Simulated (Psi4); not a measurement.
**SiF2 (SMILES F[Si]F) at OMP2/def2-TZVP (density fitting for correlation)**

Aim: the vertical ionisation energy of SiF2 at OMP2/def2-TZVP (density fitting for correlation), from 2 runs. 

Program for the calculation: Psi4 1.11.

1 further run of the same task is left out (set aside as unsound or not needed).

**Experimental background.**

The species is the free difluorosilylene molecule, with a singlet ground state, X ¹A₁. All values are taken from reference works.

Geometry offers the most direct comparison. Microwave spectroscopy gives an equilibrium Si–F distance of 1.590 Å and an equilibrium F–Si–F angle of 100.8° [5], which correspond to the minimum of a calculated potential surface. The effective r₀ angle is 101.0° [4]. The rotational constants A₀ = 1.021, B₀ = 0.294 and C₀ = 0.228 cm⁻¹ [4] belong to the ground vibrational level, so constants computed from a static geometry differ from them by vibrational averaging.

For the gas, the symmetric stretch is given as 853 cm⁻¹ and the bend as 344 cm⁻¹ [3]. A second compilation puts the bend at 345 cm⁻¹, listed with matrix data but possibly from gas-phase work, and the symmetric and antisymmetric stretches of the matrix-isolated molecule at 851.5 and 864.6 cm⁻¹ [2]. These are observed fundamentals. Harmonic frequencies should lie above them, by roughly 10 cm⁻¹ for the stretches and less for the bend. The matrix values also contain a shift due to the host, which a calculation on the free molecule leaves out.

The electric dipole moment of the singlet is 1.23 ± 0.02 D [1].

Two excited states have r₀ structures from electronic spectroscopy. The triplet ³B₁ has a bond length of 1.586 Å and an angle of 113.1°, and the singlet ¹B₁ has 1.601 Å and 115.9° [3]. The origin T₀₀ of the triplet lies 26319.478 cm⁻¹ above the ground state [3]. It connects the lowest vibrational levels of the two states, so its counterpart is the adiabatic energy difference corrected for the change in zero-point energy, not the vertical excitation energy. The singlet A ¹B₁ is excited from the ground state at 225 nm in laser-induced fluorescence on fluorine-containing plasmas [6]. That wavelength marks a vibronic transition and is likewise no measure of the vertical energy.

The enthalpy of formation is much less settled. The values for the gas are −638 ± 6 kJ/mol at 298 K [9], −619 ± 17 kJ/mol from tensimetric work [7], −587.85 kJ/mol [8] and −582 kJ/mol from transpiration measurements [7]. The first two agree within their uncertainties. The last two are older values and carry less weight. With 56 kJ/mol between the extremes, the set can expose a gross error in a computed enthalpy but cannot rank good methods.

The first ionisation energy of 11.29 ± 0.1 eV, from retarding-potential-difference electron impact [10], is an old threshold. Later values are lower, near 10.8 eV, and it is a poor target for calculation.

Sources

[1] a printed reference work, on gas-phase electric dipole moments of inorganic molecules
[2] a printed reference work, on vibrational frequencies of triatomic metal halides
[3] a printed reference work, on spectroscopy of triatomic heavy carbene analogs
[4] a printed reference work, on rotational constants and geometry of small molecules
[5] a printed reference work, on gas-phase molecular structures of inorganic molecules
[6] a printed reference work, on laser-induced fluorescence detection of plasma species
[7] a printed reference work, on structures and heats of formation of silylenes
[8] a printed reference work, on thermochemical and exergy tables of inorganic chemicals
[9] a printed reference work, on enthalpies of formation of free radicals
[10] a printed reference work, on ionization and appearance potentials of silicon compounds

The runs below aren't set against these values.

**1. The system as given**

SiF2 has 3 atoms, charge 0, and is taken as a singlet. SMILES: `F[Si]F`. The coordinates come from a PBE0-D4/def2-TZVP relaxation.

Bond lengths: F1–Si2 1.602 Å, Si2–F3 1.602 Å. Angles: F1–Si2–F3 100.6°.

**2. A single-point energy at OMP2/def2-TZVP (density fitting for correlation)**

input.in

```
memory 1600 mb

molecule molecule1 {
  F      0.166300     1.246800     0.229400
  Si    -0.594900    -0.046400    -0.330100
  F      0.428600    -1.200400     0.100700
  units angstrom
  symmetry c1
}

set {
  basis           def2-TZVP
  puream          true
  e_convergence   1e-09
  d_convergence   1e-08
  scf_type        pk
  num_frozen_docc 7
}

e_tot = energy('omp2')
```

Launch:

```bash
$ psi4 input.in input.out -n 1
```

input.out:

```text
[...]
  Running in c1 symmetry.
[...]
  Nuclear repulsion =  100.658413605206476
[...]
  Multiplicity = 1
[...]
  Nalpha       = 16
  Nbeta        = 16
[...]
    Number of basis functions: 99
[...]
   @RHF iter   1:  -487.95106988547252   -9.03842e-01   4.41726e-03 DIIS/ADIIS
[...]
   @RHF iter  10:  -488.01093543441800   -2.33058e-12   2.85043e-09 DIIS
[...]
    Orbital Energies [Eh]
    ---------------------
    Doubly Occupied:
       1A    -68.863533     2A    -26.303361     3A    -26.303350
       4A     -6.203546     5A     -4.306356     6A     -4.305489
       7A     -4.304893     8A     -1.614821     9A     -1.592393
      10A     -0.795255    11A     -0.725333    12A     -0.700690
      13A     -0.687309    14A     -0.658498    15A     -0.646352
      16A     -0.405047
[...]
  @RHF Final Energy:  -488.01093543441800
   => Energetics <=
    Nuclear Repulsion Energy =            100.6584136052064764
    One-Electron Energy =                -880.5062457153702553
    Two-Electron Energy =                 291.8368966757458338
    Total Energy =                       -488.0109354344180019
[...]
 Multipole Moments:
 ------------------------------------------------------------------------------------
     Multipole            Electronic (a.u.)      Nuclear  (a.u.)        Total (a.u.)
 ------------------------------------------------------------------------------------
 L = 1.  Multiply by 2.5417464519 to convert [e a0] to [Debye]
 Dipole X            :          0.3543403           -0.8292942           -0.4749539
 Dipole Y            :          0.0242954           -0.0568279           -0.0325325
 Dipole Z            :         -0.0000000           -0.0000000           -0.0000000
 Magnitude           :                                                    0.4760668
[...]
	Warning: cc_lambda option is changed to TRUE
	For this residual convergence, default PCG convergence is:     1.00e-07
[...]
	DF-MP2 Total Energy (a.u.)         :  -488.60658117599678
[...]
	DF-MP2 Total Energy (a.u.)         :  -488.61528178679959
[...]
	DF-OMP2 Total Energy (a.u.)        :  -488.61528178680612
[...]
```

Wall time 11 s (1 thread of Intel Xeon 6975P-C (Granite Rapids), shared host); peak memory 0.38 GiB.

**3. The doublet cation at the same level**

f2si.xyz

```xyz
3
F2Si
F      0.166300     1.246800     0.229400
Si    -0.594900    -0.046400    -0.330100
F      0.428600    -1.200400     0.100700
```

run.py

```python
import numpy as np
from ase.calculators.psi4 import Psi4
from ase.io import read

atoms = read('f2si.xyz')
calc = Psi4(atoms=atoms, method='omp2', basis='def2-TZVP', memory='1600MB', num_threads=1, charge=1, multiplicity=2, label='calc', reference='uhf')
calc.psi4.set_options({'puream': True, 'e_convergence': 1e-09, 'd_convergence': 1e-08, 'scf_type': 'pk', 'num_frozen_docc': 7, 'maxiter': 100})
atoms.calc = calc

print(f'energy: {atoms.get_potential_energy():.6f} eV')
```

Launch:

```bash
$ python run.py
```

calc.dat:

```text
[...]
  Running in c1 symmetry.
[...]
  Nuclear repulsion =  100.658413605206448
[...]
  Multiplicity = 2
[...]
  Nalpha       = 16
  Nbeta        = 15
[...]
    Number of basis functions: 99
[...]
   @UHF iter   1:  -487.53645661600848   -4.89229e-01   4.74100e-03 DIIS/ADIIS
[...]
   @UHF iter  14:  -487.63758660205281   -1.87583e-12   3.36305e-09 DIIS
[...]
   @S^2 Observed:                7.550663251E-01
[...]
    Orbital Energies [Eh]
    ---------------------
    Alpha Occupied:
       1A    -69.259283     2A    -26.591520     3A    -26.591509
       4A     -6.592383     5A     -4.698873     6A     -4.694873
       7A     -4.691870     8A     -1.893783     9A     -1.870496
      10A     -1.083314    11A     -1.003769    12A     -0.977919
      13A     -0.957173    14A     -0.926616    15A     -0.917180
      16A     -0.801952
    Alpha Virtual:
      17A     -0.266027    18A     -0.160206    19A     -0.107198
      20A      0.007673    21A      0.045823    22A      0.084199
      23A      0.094516    24A      0.118086    25A      0.129803
[...]
  @UHF Final Energy:  -487.63758660205281
   => Energetics <=
    Nuclear Repulsion Energy =            100.6584136052064480
    One-Electron Energy =                -870.5170961120822994
    Two-Electron Energy =                 282.2210959048230734
    Total Energy =                       -487.6375866020528065
  UHF NO Occupations:
  HONO-2 :   14  A 1.9992659
  HONO-1 :   15  A 1.9984677
[...]
 Multipole Moments:
 ------------------------------------------------------------------------------------
     Multipole            Electronic (a.u.)      Nuclear  (a.u.)        Total (a.u.)
 ------------------------------------------------------------------------------------
 L = 1.  Multiply by 2.5417464519 to convert [e a0] to [Debye]
 Dipole X            :         -1.0445918           -0.7251565           -1.7697483
 Dipole Y            :         -0.0814671           -0.0565595           -0.1380266
 Dipole Z            :         -0.5796256           -0.4023771           -0.9820027
 Magnitude           :                                                    2.0286423
[...]
	Warning: cc_lambda option is changed to TRUE
	For this residual convergence, default PCG convergence is:     1.00e-07
[...]
	DF-SCS-MP2 Total Energy (a.u.)     :  -488.19123220401451
	DF-SOS-MP2 Total Energy (a.u.)     :  -488.18245931582743
[...]
	DF-SCS-OMP2 Total Energy (a.u.)    :  -488.20066241558322
	DF-SOS-OMP2 Total Energy (a.u.)    :  -488.14738069302024
	DF-SCS(N)-OMP2 Total Energy (a.u.) :  -487.90573591178992
[...]
	DF-OMP2 Total Energy (a.u.)        :  -488.22006381462904
[...]
```

On the terminal:

```text
energy: -13285.144621 eV
```

Wall time 30 s (1 thread of Intel Xeon 6975P-C (Granite Rapids), shared host); peak memory 0.4 GiB.

**4. Results**

Level: OMP2/def2-TZVP (density fitting for correlation), 7 core orbitals frozen.

```
                                                                  quantity          value
                                                singlet SiF2: total energy  -488.61528 Eh
                         singlet SiF2: HOMO energy (Hartree–Fock orbitals)      -11.02 eV
                         singlet SiF2: LUMO energy (Hartree–Fock orbitals)        0.96 eV
                       singlet SiF2: HOMO–LUMO gap (Hartree–Fock orbitals)       11.98 eV
                 singlet SiF2: correlation energy (7 core orbitals frozen)     -604.3 mEh
                                              doublet cation: total energy  -488.22006 Eh
doublet cation: HOMO energy (Hartree–Fock orbitals) (highest over α and β)      -21.82 eV
 doublet cation: LUMO energy (Hartree–Fock orbitals) (lowest over α and β)       -9.40 eV
               doublet cation: correlation energy (7 core orbitals frozen)     -582.5 mEh
                         doublet cation: ⟨S²⟩ of the reference determinant          0.755
                        vertical ionisation energy (to the doublet cation)      10.754 eV
```

In words: Removing an electron at fixed nuclei costs 10.75 eV (1038 kJ/mol).
